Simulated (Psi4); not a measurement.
# C2F4 (tetrafluoroethylene): TPSS/def2-SVP, part 2 of 2

Psi4 1.11. The steps go on from the part before.

### Step 3. The doublet cation, same level

run.py reads:

```python
import psi4

psi4.set_memory(1600000000)
psi4.set_num_threads(1)
psi4.core.set_output_file('psi4.out', False)

geom = psi4.geometry("""
1 2
F      1.169200    -1.134500    -0.708000
C      0.202500    -0.640200     0.025700
F     -0.337500    -1.520600     0.832300
C     -0.188400     0.618800    -0.041100
F      0.351500     1.499300    -0.847600
F     -1.155200     1.113100     0.692600
units angstrom
symmetry c1
""")

options = {'basis': 'def2-SVP', 'reference': 'uks', 'puream': True, 'scf_type': 'pk', 'dft_radial_points': 99, 'dft_spherical_points': 590, 'maxiter': 100}
psi4.set_options(options)

e_tot, wfn = psi4.energy("tpss", return_wfn=True)
print('E =', round(e_tot, 9))
```

Command:

```sh
$ python run.py
```

psi4.out:

```text
=> Loading Basis Set <=

    Name: DEF2-SVP
    Role: ORBITAL
    Keyword: BASIS

         ---------------------------------------------------------
                                   SCF
                              UKS Reference
                        1 Threads,   1525 MiB Core
         ---------------------------------------------------------

  ==> Geometry <==

    Molecular point group: c1
    Full point group: C1

    Geometry (in Angstrom), charge = 1, multiplicity = 2:

       Center              X                  Y                   Z               Mass
    ------------   -----------------  -----------------  -----------------  -----------------
         F            1.162187999233    -1.123818999617    -0.700318999617    18.998403162730
         C            0.195487999233    -0.629518999617     0.033381000383    12.000000000000
         F           -0.344512000767    -1.509918999617     0.839981000383    18.998403162730
         C           -0.195412000767     0.629481000383    -0.033418999617    12.000000000000
         F            0.344487999233     1.509981000383    -0.839918999617    18.998403162730
         F           -1.162212000767     1.123781000383     0.700281000383    18.998403162730

  Running in c1 symmetry.

  Rotational constants: A =      0.18518  B =      0.10854  C =      0.06843 [cm^-1]
  Rotational constants: A =   5551.58657  B =   3253.94692  C =   2051.50183 [MHz]
  Nuclear repulsion =  245.555220689731556

  Charge       = 1
  Multiplicity = 2
  Electrons    = 47
  Nalpha       = 24
  Nbeta        = 23

  ==> Algorithm <==

  SCF Algorithm Type is PK.
  DIIS enabled.
  MOM disabled.
  Fractional occupation disabled.
  Guess Type is SAD.
  Energy threshold   = 1.00e-06
  Density threshold  = 1.00e-06
  Integral threshold = 1.00e-12

  ==> Primary Basis <==

  Basis Set: DEF2-SVP
    Blend: DEF2-SVP
    Number of shells: 36
    Number of basis functions: 84
    Number of Cartesian functions: 90
    Spherical Harmonics?: true
    Max angular momentum: 2

  ==> DFT Potential <==

   => LibXC <=

    Version 7.1.2

   => Composite Functional: TPSS <=

    TPSS Meta-GGA XC Functional

    Deriv               =              1
    GGA                 =           TRUE
    Meta                =           TRUE

    Exchange Hybrid     =          FALSE
    MP2 Hybrid          =          FALSE

   => Exchange Functionals <=

    1.0000   XC_MGGA_X_TPSS

   => Correlation Functionals <=

    1.0000   XC_MGGA_C_TPSS

   => LibXC Density Thresholds  <==

    XC_MGGA_C_TPSS:  1.00E-15
    XC_MGGA_X_TPSS:  1.00E-15

   => Molecular Quadrature <=

    Radial Scheme          =       TREUTLER
    Pruning Scheme         =           NONE
    Nuclear Scheme         =       TREUTLER

    Blocking Scheme        =         OCTREE
    BS radius alpha        =              1
    Pruning alpha          =              1
    Radial Points          =             99
    Spherical Points       =            590
    Total Points           =         332854
    Total Blocks           =           2424
    Max Points             =            256
    Max Functions          =             81
    Weights Tolerance      =       1.00E-15

  ==> Integral Setup <==

  Using in-core PK algorithm.
   Calculation information:
      Number of atoms:                   6
      Number of AO shells:              36
      Number of primitives:             72
      Number of atomic orbitals:        90
      Number of basis functions:        84

      Integral cutoff                 1.00e-12
      Number of threads:                 1

  Performing in-core PK
  Using 12748470 doubles for integral storage.
  We computed 189240 shell quartets total.
  Whereas there are 222111 unique shell quartets.

  ==> DiskJK: Disk-Based J/K Matrices <==

    J tasked:                  Yes
    K tasked:                   No
    wK tasked:                  No
    Memory [MiB]:              379
    Schwarz Cutoff:          1E-12

  Cached 33.3% of DFT collocation blocks in 0.518 [GiB].

  Minimum eigenvalue in the overlap matrix is 1.9288316067E-03.
  Reciprocal condition number of the overlap matrix is 4.6084826032E-04.
    Using symmetric orthogonalization.

  ==> Pre-Iterations <==

  SCF Guess: Superposition of Atomic Densities via on-the-fly atomic UHF (no occupation information).

   -------------------------
    Irrep   Nso     Nmo
   -------------------------
     A         84      84
   -------------------------
    Total      84      84
   -------------------------

  ==> Iterations <==

                        Total Energy        Delta E     RMS |[F,P]|

   @UKS iter SAD:  -475.18641345956530   -4.75186e+02   0.00000e+00
   @UKS iter   1:  -474.81197082080217    3.74443e-01   2.99398e-03 DIIS/ADIIS
   @UKS iter   2:  -474.80501999307666    6.95083e-03   3.50242e-03 DIIS/ADIIS
   @UKS iter   3:  -474.82589979955719   -2.08798e-02   1.49176e-03 DIIS/ADIIS
   @UKS iter   4:  -474.83191588815293   -6.01609e-03   1.07006e-04 DIIS/ADIIS
   @UKS iter   5:  -474.83195366145475   -3.77733e-05   2.77338e-05 DIIS
   @UKS iter   6:  -474.83195598159256   -2.32014e-06   3.84767e-06 DIIS
   @UKS iter   7:  -474.83195602794927   -4.63567e-08   3.35953e-06 DIIS
   @UKS iter   8:  -474.83195604847981   -2.05305e-08   2.00678e-06 DIIS
   @UKS iter   9:  -474.83195605950931   -1.10295e-08   1.42860e-07 DIIS
  Energy and wave function converged.

  ==> Post-Iterations <==

   Electrons on quadrature grid:
      Nalpha   =   23.9999997972 ; deviation = -2.028e-07
      Nbeta    =   22.9999997922 ; deviation = -2.078e-07
      Ntotal   =   46.9999995894 ; deviation = -4.106e-07

   @Spin Contamination Metric:   1.562001897E-03
   @S^2 Expected:                7.500000000E-01
   @S^2 Observed:                7.515620019E-01
   @S   Expected:                5.000000000E-01
   @S   Observed:                5.000000000E-01

    Orbital Energies [Eh]
    ---------------------

    Alpha Occupied:

       1A    -24.773651     2A    -24.773495     3A    -24.773459
       4A    -24.773387     5A    -10.519002     6A    -10.518342
       7A     -1.516388     8A     -1.499233     9A     -1.454549
      10A     -1.441762    11A     -1.077970    12A     -0.887618
      13A     -0.856488    14A     -0.849287    15A     -0.816473
      16A     -0.803068    17A     -0.756346    18A     -0.711848
      19A     -0.697232    20A     -0.692706    21A     -0.684569
      22A     -0.678141    23A     -0.659260    24A     -0.546684

    Alpha Virtual:

      25A     -0.330406    26A     -0.272734    27A     -0.202809
      28A     -0.187323    29A      0.043482    30A      0.062804
      31A      0.111852    32A      0.128271    33A      0.136863
      34A      0.165884    35A      0.220336    36A      0.246296
      37A      0.291204    38A      0.395453    39A      0.764817
      40A      0.782793    41A      0.785512    42A      0.813422
      43A      0.820613    44A      0.832796    45A      0.936652
      46A      0.985535    47A      1.019055    48A      1.028956
      49A      1.072582    50A      1.076249    51A      1.131450
      52A      1.145733    53A      1.252437    54A      1.355827
      55A      1.402405    56A      1.461570    57A      1.498374
      58A      1.519024    59A      1.567134    60A      1.645836
      61A      1.662238    62A      1.763402    63A      2.030958
      64A      2.051661    65A      2.675070    66A      2.675161
      67A      2.680108    68A      2.681228    69A      2.684617
      70A      2.706909    71A      2.727976    72A      2.737904
      73A      2.743971    74A      2.874298    75A      2.886982
      76A      2.942480    77A      2.997483    78A      3.067767
      79A      3.154095    80A      3.377687    81A      3.388262
      82A      3.438854    83A      3.528934    84A      3.719769

    Beta Occupied:

       1A    -24.770080     2A    -24.769925     3A    -24.769890
       4A    -24.769819     5A    -10.512472     6A    -10.511763
       7A     -1.509602     8A     -1.493307     9A     -1.448636
      10A     -1.435773    11A     -1.058245    12A     -0.881283
      13A     -0.852673    14A     -0.844445    15A     -0.799820
      16A     -0.787008    17A     -0.737070    18A     -0.709311
      19A     -0.680877    20A     -0.680254    21A     -0.675822
      22A     -0.675603    23A     -0.656856

    Beta Virtual:

      24A     -0.502753    25A     -0.284045    26A     -0.261576
      27A     -0.180436    28A     -0.175941    29A      0.053413
      30A      0.076419    31A      0.124181    32A      0.148057
      33A      0.150922    34A      0.170896    35A      0.225637
      36A      0.263740    37A      0.293361    38A      0.407250
      39A      0.778158    40A      0.786354    41A      0.790022
      42A      0.816780    43A      0.843742    44A      0.844279
      45A      0.938944    46A      0.992630    47A      1.021719
      48A      1.030832    49A      1.083304    50A      1.100469
      51A      1.133928    52A      1.167436    53A      1.268141
      54A      1.375026    55A      1.411434    56A      1.471123
      57A      1.522769    58A      1.522896    59A      1.570920
      60A      1.650139    61A      1.688073    62A      1.796155
      63A      2.054435    64A      2.059859    65A      2.684017
      66A      2.684109    67A      2.689079    68A      2.690410
      69A      2.693005    70A      2.716262    71A      2.737185
      72A      2.746485    73A      2.747602    74A      2.886542
      75A      2.893417    76A      2.956298    77A      3.011554
      78A      3.083105    79A      3.158578    80A      3.385432
      81A      3.395713    82A      3.447537    83A      3.536767
      84A      3.729340

    Final Occupation by Irrep:
              A
    DOCC [    23 ]
    SOCC [     1 ]
    NA   [    24 ]
    NB   [    23 ]

  @UKS Final Energy:  -474.83195605950931

   => Energetics <=

    Nuclear Repulsion Energy =            245.5552206897315557
    One-Electron Energy =               -1132.2401665729294109
    Two-Electron Energy =                 464.1181545068914147
    DFT Exchange-Correlation Energy =     -52.2651646832028263
    Empirical Dispersion Energy =           0.0000000000000000
    VV10 Nonlocal Energy =                  0.0000000000000000
    Total Energy =                       -474.8319560595093094

  UHF NO Occupations:
  HONO-2 :   22  A 1.9998201
  HONO-1 :   23  A 1.9997634
  HONO-0 :   24  A 1.0000000
  LUNO+0 :   25  A 0.0002366
  LUNO+1 :   26  A 0.0001799
  LUNO+2 :   27  A 0.0001239
  LUNO+3 :   28  A 0.0001205

Computation Completed

Properties will be evaluated at   0.000000,   0.000000,   0.000000 [a0]

Properties computed using the SCF density matrix

 Multipole Moments:

 ------------------------------------------------------------------------------------
     Multipole            Electronic (a.u.)      Nuclear  (a.u.)        Total (a.u.)
 ------------------------------------------------------------------------------------

 L = 1.  Multiply by 2.5417464519 to convert [e a0] to [Debye]
 Dipole X            :          0.0001385            0.0000453            0.0001838
 Dipole Y            :         -0.0000653           -0.0000226           -0.0000880
 Dipole Z            :         -0.0001008           -0.0000226           -0.0001235
 Magnitude           :                                                    0.0002382

 ------------------------------------------------------------------------------------

	total time  =         40 seconds =       0.67 minutes
```

The script printed:

```text
E = -474.83195606
```

Run time: 42 s. Hardware: 1 thread of Intel Xeon Platinum 8223CL at 3.00GHz (Skylake/Cascade Lake), shared host; peak memory 0.85 GiB.

### Step 4. Summary of results

The summary covers parts 1 to 2.

At TPSS/def2-SVP:

| quantity | value |
| --- | --- |
| singlet C2F4: total energy | -475.19261 Eh |
| singlet C2F4: dipole moment | 0.00 D |
| singlet C2F4: HOMO energy | -5.91 eV |
| singlet C2F4: LUMO energy | 0.13 eV |
| singlet C2F4: HOMO–LUMO gap | 6.04 eV |
| doublet cation: total energy | -474.83196 Eh |
| doublet cation: HOMO energy (highest over α and β) | -14.88 eV |
| doublet cation: LUMO energy (lowest over α and β) | -13.68 eV |
| doublet cation: ⟨S²⟩ | 0.752 |
| vertical ionisation energy (to the doublet cation) | 9.814 eV |

In words: Removing an electron at fixed nuclei costs 9.81 eV (226 kcal/mol). −ε(HOMO) before ionisation, 5.91 eV, is 3.90 eV below this ionisation energy.
